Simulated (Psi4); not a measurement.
# HF/3-21G run of C3H6 (cyclopropane)

What is the energy change on altering one bond length of C3H6 (cyclopropane) at HF/3-21G? 

The results are computed with Psi4 1.11.

**What is known from experiment.**

Q: What is known of its heat of combustion and formation?
A: Reference works give a combustion enthalpy of −2091.3 kJ/mol, with carbon dioxide gas and liquid water as products [4][5]; one of them refers it to 298.15 K [5]. A third compilation gives −499.89 kcal/mol from combustion calorimetry [6], which is the same to within about 0.3 kJ/mol after conversion. A calculation with gaseous water must allow for condensation, which makes the measured reaction more exothermic by roughly 44 kJ per mole of water. The compiled standard enthalpy of formation of the gas is 53.3 kJ/mol, and its standard entropy is 237.6 J/(K mol) [1].

Q: How long is the C–H bond?
A: A compiled value is 1.089 Å [2]. Anharmonic vibration makes an averaged C–H distance longer than the equilibrium one, typically by 0.01 to 0.02 Å, so a static optimisation should give a slightly shorter bond.

Q: How readily does it lose an electron or take up a proton?
A: The compiled first ionization energy is 9.86 eV [3]. It is adiabatic, so it is to be compared with the difference between the relaxed molecule and the relaxed cation, not with a vertical transition. The gas-phase proton affinity is compiled as 179.8 kcal/mol, on an older scale and for the cyclic protonated product, not a ring-opened cation [11].

Q: What does NMR show?
A: Compiled data put the ring protons at 0.2 ppm [9], well upfield of ordinary alkane CH₂ groups. The one-bond C–H coupling is 161.0 Hz [7]. Between protons, the geminal coupling is −4.3 Hz, and the vicinal couplings are 8.97 Hz (cis) and 5.58 Hz (trans) [8]; these were probably measured in the liquid or in solution, not in the gas.

Q: How polarisable is the molecule?
A: A reference work gives a mean static polarisability of 6.3 × 10⁻⁴⁰ C² m² J⁻¹, derived from the dielectric constant [10]. It includes the vibrational (atomic) polarisation, so a purely electronic calculation leaves out part of it.

Sources

[1] a printed reference work, on standard thermodynamic data of inorganic and organic substances
[2] a printed reference work, on semiempirical molecular orbital calculations of molecular geometries
[3] a printed reference work, on ionization energies and electron affinities of organic molecules
[4] a printed reference work, on combustion and vaporisation enthalpies of simple compounds
[5] a printed reference work, on standard thermochemical data of inorganic and organic substances
[6] a printed reference work, on heats of combustion of organic compounds
[7] a printed reference work, on carbon-13 NMR shifts and coupling constants
[8] a printed reference work, on proton NMR spin systems and coupling constants
[9] a printed reference work, on proton NMR shifts, units and azeotrope tables
[10] a printed reference work, on molecular polarisabilities and hyperpolarisabilities of small molecules
[11] a printed reference work, on ion-molecule reactions and isomeric ion reactivity

The runs below aren't set against these values.

## Step 1: The system as given

C3H6: 9 atoms, total charge 0, spin state singlet. As SMILES, `C1CC1`. The coordinates come from a PBE0-D4/def2-TZVP relaxation.

Bond lengths: C1–C2 1.497 Å, C1–C3 1.497 Å, C2–C3 1.497 Å, C1–H4 1.083 Å, C1–H5 1.083 Å, C2–H6 1.083 Å, C2–H7 1.083 Å, C3–H8 1.083 Å, C3–H9 1.083 Å. Some angles: C1–C2–C3 60.0°, C2–C1–C3 60.0°, C1–C3–C2 60.0°, C1–C2–H6 118.0°, C1–C2–H7 118.0°, C3–C2–H6 118.0°, C3–C2–H7 118.0°, C2–C1–H4 118.0°, C2–C1–H5 118.0°, C3–C1–H4 118.0°.

## Step 2: A single-point energy at HF/3-21G

The input, input.json:

```json
{
 "schema_name": "qcschema_input",
 "schema_version": 1,
 "molecule": {
  "schema_name": "qcschema_molecule",
  "schema_version": 2,
  "symbols": ["C", "C", "C", "H", "H", "H", "H", "H", "H"],
  "geometry": [-0.97868916, 0.03647171, -1.29635212, 1.3834685, 0.88741539, 0.00736993, -0.34903242, -0.95298888, 1.27821075, -2.51976081, 1.37231911, -1.46227008, -0.79330703, -1.23663678, -2.88750152, 1.44771918, 2.80189692, 0.72735559, 3.17436194, 0.19275206, -0.69749791, 0.26456166, -2.8986509, 1.43675877, -1.4620811, -0.28988399, 2.86199022],
  "molecular_charge": 0,
  "molecular_multiplicity": 1,
  "fix_symmetry": "c1"
 },
 "driver": "energy",
 "model": {
  "method": "scf",
  "basis": "3-21G"
 },
 "keywords": {
  "reference": "rhf",
  "puream": true,
  "e_convergence": 1e-09,
  "d_convergence": 1e-08,
  "scf_type": "pk",
  "scf_properties": ["QUADRUPOLE", "WIBERG_LOWDIN_INDICES", "DIPOLE"]
 }
}
```

On the command line:

```
$ psi4 --qcschema input.json -n 1 --memory 1600MB
```

stdout:

```text
Psi4 1.11 release

   => Loading Basis Set <=

    Name: 3-21G
    Role: ORBITAL
    Keyword: BASIS

         ---------------------------------------------------------
                                   SCF
                              RHF Reference
                        1 Threads,   1525 MiB Core
         ---------------------------------------------------------

  ==> Geometry <==

    Molecular point group: c1
    Full point group: C1

    Geometry (in Bohr), charge = 0, multiplicity = 1:

       Center              X                  Y                   Z               Mass
    ------------   -----------------  -----------------  -----------------  -----------------
         C           -0.997271466667     0.046172303813    -1.292770699099    12.000000000000
         C            1.364886193333     0.897115983813     0.010951350901    12.000000000000
         C           -0.367614726667    -0.943288286187     1.281792170901    12.000000000000
         H           -2.538343116667     1.382019703813    -1.458688659099     1.007825032230
         H           -0.811889336667    -1.226936186187    -2.883920099099     1.007825032230
         H            1.429136873333     2.811597513813     0.730937010901     1.007825032230
         H            3.155779633333     0.202452653813    -0.693916489099     1.007825032230
         H            0.245979353333    -2.888950306187     1.440340190901     1.007825032230
         H           -1.480663406667    -0.280183396187     2.865571640901     1.007825032230

  Running in c1 symmetry.

  Rotational constants: A =      0.67911  B =      0.67909  C =      0.42526 [cm^-1]
  Rotational constants: A =  20359.18163  B =  20358.62545  C =  12749.02387 [MHz]
  Nuclear repulsion =   76.073909047257686

  Charge       = 0
  Multiplicity = 1
  Electrons    = 24
  Nalpha       = 12
  Nbeta        = 12

  ==> Algorithm <==

  SCF Algorithm Type is PK.
  DIIS enabled.
  MOM disabled.
  Fractional occupation disabled.
  Guess Type is SAD.
  Energy threshold   = 1.00e-09
  Density threshold  = 1.00e-08
  Integral threshold = 1.00e-12

  ==> Primary Basis <==

  Basis Set: 3-21G
    Blend: 3-21G
    Number of shells: 27
    Number of basis functions: 39
    Number of Cartesian functions: 39
    Spherical Harmonics?: true
    Max angular momentum: 1

  ==> Integral Setup <==

  Using in-core PK algorithm.
   Calculation information:
      Number of atoms:                   9
      Number of AO shells:              27
      Number of primitives:             45
      Number of atomic orbitals:        39
      Number of basis functions:        39

      Integral cutoff                 1.00e-12
      Number of threads:                 1

  Performing in-core PK
  Using 609180 doubles for integral storage.
  We computed 71206 shell quartets total.
  Whereas there are 71631 unique shell quartets.

  ==> DiskJK: Disk-Based J/K Matrices <==

    J tasked:                  Yes
    K tasked:                  Yes
    wK tasked:                  No
    Memory [MiB]:             1144
    Schwarz Cutoff:          1E-12

  Minimum eigenvalue in the overlap matrix is 1.7466306993E-02.
  Reciprocal condition number of the overlap matrix is 3.6550642968E-03.
    Using symmetric orthogonalization.

  ==> Pre-Iterations <==

  SCF Guess: Superposition of Atomic Densities via on-the-fly atomic UHF (no occupation information).

   -------------------------
    Irrep   Nso     Nmo
   -------------------------
     A         39      39
   -------------------------
    Total      39      39
   -------------------------

  ==> Iterations <==

                        Total Energy        Delta E     RMS |[F,P]|

   @RHF iter SAD:  -116.01025986714545   -1.16010e+02   0.00000e+00
   @RHF iter   1:  -116.36410239174548   -3.53843e-01   6.17545e-03 DIIS/ADIIS
   @RHF iter   2:  -116.39629365397312   -3.21913e-02   2.21132e-03 DIIS/ADIIS
   @RHF iter   3:  -116.40010389590533   -3.81024e-03   4.38374e-04 DIIS/ADIIS
   @RHF iter   4:  -116.40035515497941   -2.51259e-04   4.70154e-05 DIIS
   @RHF iter   5:  -116.40035900215759   -3.84718e-06   3.66972e-06 DIIS
   @RHF iter   6:  -116.40035903300340   -3.08458e-08   5.92595e-07 DIIS
   @RHF iter   7:  -116.40035903375311   -7.49708e-10   7.20415e-08 DIIS
   @RHF iter   8:  -116.40035903376018   -7.07701e-12   9.21775e-09 DIIS
  Energy and wave function converged.

  ==> Post-Iterations <==

    Orbital Energies [Eh]
    ---------------------

    Doubly Occupied:

       1A    -11.166323     2A    -11.166319     3A    -11.165897
       4A     -1.145737     5A     -0.816445     6A     -0.816433
       7A     -0.676229     8A     -0.627072     9A     -0.508810
      10A     -0.508796    11A     -0.422620    12A     -0.422603

    Virtual:

      13A      0.273784    14A      0.274812    15A      0.334559
      16A      0.342624    17A      0.342628    18A      0.418035
      19A      0.418039    20A      0.456786    21A      0.456792
      22A      0.902381    23A      0.919207    24A      1.004518
      25A      1.004536    26A      1.043539    27A      1.043551
      28A      1.137418    29A      1.182224    30A      1.264554
      31A      1.264580    32A      1.386977    33A      1.393987
      34A      1.394032    35A      1.394537    36A      1.394556
      37A      1.860737    38A      2.172762    39A      2.172769

    Final Occupation by Irrep:
              A
    DOCC [    12 ]
    NA   [    12 ]
    NB   [    12 ]

  @RHF Final Energy:  -116.40035903376018

   => Energetics <=

    Nuclear Repulsion Energy =             76.0739090472576862
    One-Electron Energy =                -306.0619679035974627
    Two-Electron Energy =                 113.5876998225795802
    Total Energy =                       -116.4003590337601821

Computation Completed

Properties will be evaluated at   0.000000,   0.000000,   0.000000 [a0]

Properties computed using the SCF density matrix

 Multipole Moments:

 ------------------------------------------------------------------------------------
     Multipole            Electronic (a.u.)      Nuclear  (a.u.)        Total (a.u.)
 ------------------------------------------------------------------------------------

 L = 1.  Multiply by 2.5417464519 to convert [e a0] to [Debye]
 Dipole X            :          0.0000084            0.0000000            0.0000084
 Dipole Y            :         -0.0000109           -0.0000000           -0.0000110
 Dipole Z            :         -0.0001611            0.0001605           -0.0000006
 Magnitude           :                                                    0.0000138

 L = 2.  Multiply by 1.3450342976 to convert [e a0^2] to [Debye ang]
 Quadrupole XX       :        -54.4194812           39.3122291          -15.1072521
 Quadrupole XY       :        -11.6427316           11.0004744           -0.6422572
 Quadrupole XZ       :         -6.3589374            6.0080947           -0.3508427
 Quadrupole YY       :        -44.5288468           29.9664057          -14.5624411
 Quadrupole YZ       :          9.6106579           -9.0806826            0.5299753
 Quadrupole ZZ       :        -56.8756955           41.6328405          -15.2428550
 Traceless XX        :         -2.4781400            2.3417373           -0.1364027
 Traceless YY        :          7.4124944           -7.0040861            0.4084083
 Traceless ZZ        :         -4.9343544            4.6623488           -0.2720056

 ------------------------------------------------------------------------------------

  Wiberg Bond Indices using Orthogonal Lowdin Orbitals:

  Irrep: 1 Size: 9 x 9

                 1                   2                   3                   4                   5

    1     0.00000000000000     1.04107396678563     1.04106042780819     0.95440643293627     0.95440631468423
    2     1.04107396678563     0.00000000000000     1.04107063006399     0.01330745199998     0.01330922076221
    3     1.04106042780819     1.04107063006399     0.00000000000000     0.01330697693260     0.01330808950440
    4     0.95440643293627     0.01330745199998     0.01330697693260     0.00000000000000     0.00968320441383
    5     0.95440631468423     0.01330922076221     0.01330808950440     0.00968320441383     0.00000000000000
    6     0.01330718314842     0.95440138643848     0.01330654867442     0.00353504314740     0.00532764161322
    7     0.01330949004486     0.95440851934302     0.01330927259200     0.00532751786263     0.00353349289502
    8     0.01330586486299     0.01330659299040     0.95440744458589     0.00532787076363     0.00353420056374
    9     0.01330931748883     0.01330901834748     0.95440810997025     0.00353367410841     0.00532534563830

                 6                   7                   8                   9

    1     0.01330718314842     0.01330949004486     0.01330586486299     0.01330931748883
    2     0.95440138643848     0.95440851934302     0.01330659299040     0.01330901834748
    3     0.01330654867442     0.01330927259200     0.95440744458589     0.95440810997025
    4     0.00353504314740     0.00532751786263     0.00532787076363     0.00353367410841
    5     0.00532764161322     0.00353349289502     0.00353420056374     0.00532534563830
    6     0.00000000000000     0.00968158001199     0.00532890016323     0.00353412607880
    7     0.00968158001199     0.00000000000000     0.00353448227398     0.00532535295979
    8     0.00532890016323     0.00353448227398     0.00000000000000     0.00968213298378
    9     0.00353412607880     0.00532535295979     0.00968213298378     0.00000000000000

  Atomic Valences:

 #  #
 Irrep: 1
      1:    4.044178997759420
      2:    4.044186786731200
      3:    4.044177500131727
      4:    1.008428172164749
      5:    1.008427510074946
      6:    1.008422409275959
      7:    1.008429707983272
      8:    1.008427489187642
      9:    1.008427077575635

	total time  =          1 seconds =       0.02 minutes

    Psi4 run time: 0:00:00.71
```

The result, in JSON:

```text
{
 "driver": "energy",
 "model": {
  "method": "scf",
  "basis": "3-21G"
 },
 "success": true,
 "return_result": -116.40035903376018,
 "properties": {
  "calcinfo_nbasis": 39,
  "calcinfo_nmo": 39,
  "calcinfo_nalpha": 12,
  "calcinfo_nbeta": 12,
  "calcinfo_natom": 9,
  "nuclear_repulsion_energy": 76.07390904725769,
  "return_energy": -116.40035903376018,
  "scf_one_electron_energy": -306.06196790359746,
  "scf_two_electron_energy": 113.58769982257958,
  "scf_dipole_moment": [8.399314751050824e-06, -1.0953710375932735e-05, -5.512539313842768e-07],
  "scf_total_energy": -116.40035903376018,
  "scf_iterations": 8
 }
}
```

Run time: 1.9 s. Hardware: 1 thread of Intel Xeon 6975P-C (Granite Rapids), shared host; peak memory 0.18 GiB.

[end of part 1 of 2]
